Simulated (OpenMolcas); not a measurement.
# triplet AsF3: levels of theory compared

Wanted: a comparison of 6 runs (UHF/3-21G, U-r2SCAN/cc-pVDZ, UM06-L/cc-pVDZ, USVWN5/cc-pVDZ, UB3LYP/6-31G*, ROCCSD(T)/cc-pVDZ) of triplet AsF3. 

The calculation is run with OpenMolcas 26.06.

**Experimental background.**

Arsenic trifluoride is a pyramidal molecule of C₃ᵥ symmetry. The values below are for the gas and are taken from reference works.

The As–F bond length is given as 1.706 Å [8], as 1.710 Å from electron diffraction and microwave work [7], and, in an older value, as 1.712 ± 0.005 Å [9]. The F–As–F angle is given as 95.8° [5], 95.9°, again from electron diffraction and microwave work [7], and 96.2° [6]. These values span 0.006 Å and 0.4°. A rotational constant of 0.1961011 cm⁻¹ is listed [10]; its size matches B, for rotation about an axis perpendicular to the threefold axis. Arsenic and fluorine each have a single stable isotope, so it refers to one isotopologue.

The vibrational frequencies are 738.5 cm⁻¹ for the symmetric stretch ν₁ (A₁), 336.8 cm⁻¹ for the symmetric bend ν₂ (A₁), 698.8 cm⁻¹ for the degenerate stretch ν₃ (E) and 262.0 cm⁻¹ for the degenerate bend ν₄ (E) [4]. Anharmonicity places observed stretching fundamentals below the harmonic frequencies, here by roughly 1%, which is far more than the last quoted digit.

The electric dipole moment is 2.59 ± 0.05 D [3]. In the ultraviolet photoelectron spectrum the first band, assigned to ionisation from an a₁ orbital, has a vertical energy of 13.00 eV [11].

The enthalpy of formation of the gas from the elements is −187.80 kcal/mol at 298 K and −186.82 kcal/mol at 0 K [2]. An older compilation gives −218.3 kcal/mol at 25 °C [1]; this is about 30 kcal/mol more negative than the usual value, near −188 kcal/mol, and is doubtful. Zero-point energy is greater in the molecule than in the elements from which it forms, so a static reaction energy should be more negative than the 0 K enthalpy, by roughly 2 kcal/mol.

Sources

[1] a printed reference work, on standard heats of formation of inorganic compounds
[2] a printed reference work, on standard thermochemical data for arsenic and barium compounds
[3] a printed reference work, on gas-phase electric dipole moments of inorganic molecules
[4] a printed reference work, on vibrational frequencies of pyramidal inorganic molecules and ions
[5] a printed reference work, on bond angles and electron pair repulsion in molecules
[6] a printed reference work, on shapes of AB3 molecules and bond angles
[7] a printed reference work, on gas-phase structures of small inorganic molecules
[8] a printed reference work, on bond lengths and angles of gas-phase molecules
[9] a printed reference work, on bonding and structure of organoarsenic and organoantimony compounds
[10] a printed reference work, on rotational constants and geometries of four-atomic molecules
[11] a printed reference work, on ultraviolet photoelectron ionization energies of small molecules

The runs below aren't set against these values.

### 1 Starting point

The species is AsF3 (4 atoms), meant as a triplet with charge 0. As SMILES of the parent species, `F[As](F)F`. The shape is that of a PBE0-D4/def2-TZVP optimisation. That shape belongs to the parent species and isn't relaxed for this state.

Bond lengths: F1–As2 1.715 Å, As2–F3 1.715 Å, As2–F4 1.715 Å. Angles: F1–As2–F3 95.9°, F1–As2–F4 95.9°, F3–As2–F4 95.9°.

### 2 A single-point energy at UHF/3-21G (run 1)

coord.xyz

```xyz
4

F     -0.445870     0.395590     1.362650
As    -0.461950    -0.457240    -0.125630
F      1.203970    -0.865930    -0.112740
F     -0.296160     0.927580    -1.124280
```

run.input

```
&GATEWAY
 BasLib = $CurrDir
 Coord = coord.xyz
 Basis = 3-21G
 Group = NoSym

&SEWARD

&SCF
 UHF
 Spin = 3
 Thresholds = 1e-10 1e-07 1e-07 1e-05
 PrOrbitals = 1 1
```

The basis set 3-21G is read from a file made from the Basis Set Exchange's data (not shown).

Run with:

```sh
$ export MOLCAS_MEM=1860
$ pymolcas run.input > run.log
```

Log:

```text
--- Start Module: gateway ---
[...]
--- Stop Module: gateway /rc=_RC_ALL_IS_WELL_ ---
--- Start Module: seward ---
[...]
      Basis functions           49
--- Stop Module: seward /rc=_RC_ALL_IS_WELL_ ---
--- Start Module: scf ---
[...]
       Convergence after  82 Iterations
[...]
::    Total SCF energy                              -2519.9828282630
[...]
      Total spin, S                                     1.0049675023
[...]
      Total electronic charge=   60.000000
      Total            charge=   -0.000000
[...]
      Dipole Moment (debye):
      Origin of the operator (angstrom)=   -0.1958   -0.1938   -0.0533
                   X= -2.8858E+00               Y= -2.6465E+00               Z= -4.1252E-01           Total=  3.9373E+00
      Quadrupole Moment (debye*angstrom):
[...]
--- Stop Module: scf /rc=_RC_ALL_IS_WELL_ ---
[...]
```

Wall time 5.7 s (1 thread of Arm Neoverse V2, shared host); peak memory 0.38 GiB.

### 3 A single-point energy at U-r2SCAN/cc-pVDZ (run 2)

run.input

```
&GATEWAY
  BasLib
  $CurrDir
  Coord
  4
  angstrom
  F       -0.445870       0.395590       1.362650
  As      -0.461950      -0.457240      -0.125630
  F        1.203970      -0.865930      -0.112740
  F       -0.296160       0.927580      -1.124280
  Basis
  cc-pVDZ
  Group
  NoSym

&SEWARD
  GridInput
  Grid=UltraFine
  End of Grid

&SCF
  UHF
  Spin
  3
  KSDFT
  2
  1.0 MGGA_X_R2SCAN
  1.0 MGGA_C_R2SCAN
  Thresholds
  1e-10 1e-07 1e-07 1e-05
  PrOrbitals
  0
```

The basis set cc-pVDZ is read from a file made from the Basis Set Exchange's data (not shown).

Run with:

```sh
$ export MOLCAS_MEM=1860
$ pymolcas run.input > run.log
```

Log:

```text
--- Start Module: gateway ---
[...]
--- Stop Module: gateway /rc=_RC_ALL_IS_WELL_ ---
--- Start Module: seward ---
[...]
      Basis functions           69
--- Stop Module: seward /rc=_RC_ALL_IS_WELL_ ---
[...]
--- Start Module: scf ---
[...]
       Convergence after  29 Iterations
[...]
::    Total KS-DFT energy                           -2535.0975402107
[...]
      Total spin, S                                     1.0017640046
[...]
      Total electronic charge=   60.000000
      Total            charge=   -0.000000
[...]
      Dipole Moment (debye):
      Origin of the operator (angstrom)=   -0.1958   -0.1938   -0.0533
                   X= -1.3163E+00               Y= -1.5791E+00               Z= -1.1994E-01           Total=  2.0593E+00
      Quadrupole Moment (debye*angstrom):
[...]
--- Stop Module: scf /rc=_RC_ALL_IS_WELL_ ---
[...]
```

It took 43 s on 1 thread of Arm Neoverse V2, shared host; peak memory 0.41 GiB.

### 4 The energy at UM06-L/cc-pVDZ (run 3)

test.inp

```
>>> EXPORT MOLCAS_PRINT=2
&GATEWAY
BasLib=$CurrDir
Coord
4
bohr
F     -0.84257219     0.74755676     2.57503530
As    -0.87295898    -0.86405837    -0.23740629
F      2.27517356    -1.63637054    -0.21304772
F     -0.55966129     1.75287216    -2.12458129
Basis=cc-pVDZ
Group=NoSym
&SEWARD
GridInput
Grid=UltraFine
End of Grid
&SCF
UHF
Spin=3
KSDFT=M06L
Thresholds=1e-10 1e-07 1e-07 1e-05
PrOrbitals=0
```

The basis set cc-pVDZ is read from a file made from the Basis Set Exchange's data (not shown).

Run with:

```sh
$ export MOLCAS_MEM=1860
$ pymolcas test.inp > test.log
```

Log:

```text
--- Start Module: gateway ---
[...]
--- Stop Module: gateway /rc=_RC_ALL_IS_WELL_ ---
--- Start Module: seward ---
[...]
      Basis functions           69
--- Stop Module: seward /rc=_RC_ALL_IS_WELL_ ---
[...]
--- Start Module: scf ---
[...]
       Convergence after  28 Iterations
[...]
::    Total KS-DFT energy                           -2535.1260062198
[...]
      Total spin, S                                     1.0012666615
[...]
      Total electronic charge=   60.000000
      Total            charge=   -0.000000
[...]
      Dipole Moment (debye):
      Origin of the operator (angstrom)=   -0.1958   -0.1938   -0.0533
                   X= -1.6573E+00               Y= -1.1008E+00               Z= -3.3247E-01           Total=  2.0172E+00
      Quadrupole Moment (debye*angstrom):
[...]
--- Stop Module: scf /rc=_RC_ALL_IS_WELL_ ---
[...]
```

It took 42 s on 1 thread of Arm Neoverse V2, shared host; peak memory 0.41 GiB.

Runs 4 to 5 aren't shown in full; the table further down has their settings and results.

### 5 The energy at ROCCSD(T)/cc-pVDZ (run 6)

test.inp

```
* AsF3 CCSD(T)
>>> EXPORT MOLCAS_PRINT=2

&gateway
  baslib=$CurrDir
  coord
  4
  angstrom
  F       -0.445870       0.395590       1.362650
  As      -0.461950      -0.457240      -0.125630
  F        1.203970      -0.865930      -0.112740
  F       -0.296160       0.927580      -1.124280
  basis=cc-pVDZ
  group=NoSym

&seward

&scf
  uhf
  spin=3
  thresholds=1e-10 1e-07 1e-07 1e-05
  prorbitals=1 1

&rasscf
  fileorb=$Project.UnaOrb
  spin=3
  nactel=2 0 0
  inactive=29
  ras2=2
  outorbitals=Canonical
  orblisting=Few

&motra
  jobiph
  frozen=12

&ccsdt
  cct
  triples=3
  iterations=80
  accuracy=1e-08
  extrapolation=5 4
```

The basis set cc-pVDZ is read from a file made from the Basis Set Exchange's data (not shown).

Run with:

```sh
$ export MOLCAS_MEM=1860
$ pymolcas test.inp > test.log
```

Log:

```text
--- Start Module: gateway ---
[...]
--- Stop Module: gateway /rc=_RC_ALL_IS_WELL_ ---
[...]
      Basis functions           69
[...]
       Convergence after  92 Iterations
[...]
::    Total SCF energy                              -2532.3353139429
[...]
      Total spin, S                                     1.0051134214
[...]
      Number of active orbitals                  2
[...]
      Spin quantum number                      1.0
[...]
      Active orbitals                            2
[...]
      Number of CSFs                             1
[...]
      Number of root(s) required                 1
[...]
      Convergence after 11 iterations
[...]
      printout of CI-coefficients larger than  0.05 for root  1
      energy=   -2532.329525
      conf/sym  11     Coeff  Weight
             1  uu   1.00000 1.00000
      Natural orbitals and occupation numbers for root  1
      sym 1:   1.000000   1.000000
      ************************************************************************************************************************
      *                                                    Final results                                                     *
[...]
::    RASSCF root number  1 Total energy:  -2532.32952539
[...]
      Total electronic charge=   60.000000
      Total            charge=   -0.000000
[...]
      Dipole Moment (debye):
      Origin of the operator (angstrom)=   -0.1958   -0.1938   -0.0533
                   X= -2.5431E+00               Y= -2.3569E+00               Z= -4.0733E-01           Total=  3.4911E+00
      Quadrupole Moment (debye*angstrom):
[...]
--- Start Module: motra ---
[...]
      *** WARNING: Default frozen orbitals is overwritten by user input.
      *** Default values:  17
[...]
--- Stop Module: motra /rc=_RC_ALL_IS_WELL_ ---
--- Start Module: ccsdt ---
[...]
      Convergence after                    20  Iterations
      Total energy (diff) :   -2533.01293768       0.00000001
[...]
 METHOD                       : CCSD+T(CCSD)+<T3(1)WT1>+<T3(1)UT2> = CCSD(T)
[...]
       CCSD     =     -2533.0129376820450
[...]
--- Stop Module: ccsdt /rc=_RC_ALL_IS_WELL_ ---
[...]
```

Wall time 46 s (1 thread of Arm Neoverse V2, shared host); peak memory 0.41 GiB.

### 6 All runs side by side

```
run                                level  integration grid  Cartesian functions   energy (Eh)  dipole moment (D)  HOMO energy (eV)   ⟨S²⟩  wall time
  1                            UHF/3-21G                 –                   no  -2519.982828               3.94             -5.85  2.015      5.7 s
  2                     U-r2SCAN/cc-pVDZ         UltraFine                   no  -2535.097540               2.06             -2.61  2.005       43 s
  3                       UM06-L/cc-pVDZ         UltraFine                   no  -2535.126006               2.02             -2.36  2.004       42 s
  4                       USVWN5/cc-pVDZ         UltraFine                   no  -2530.059210               1.74             -2.35  2.001       25 s
  5  UB3LYP/6-31G* (Cartesian functions)         UltraFine                  yes  -2534.987706               1.85             -3.21  2.004       37 s
  6                    ROCCSD(T)/cc-pVDZ                 –                   no  -2533.027598                  –                 –      –       46 s
```

### 7 Results

| quantity | value |
| --- | --- |
| run 6: total energy | -2533.02760 Eh |
| run 6: (T) correction | -14.66 mEh |

In words: Over runs 1, 2, 3, 4, 5 the dipole moment (its size) runs from 1.74 D (USVWN5/cc-pVDZ) to 3.94 D (UHF/3-21G). The two ends differ in method and basis. Totals of different functionals can't be ranked against each other. All runs together took 3.3 min, the longest 46 s.
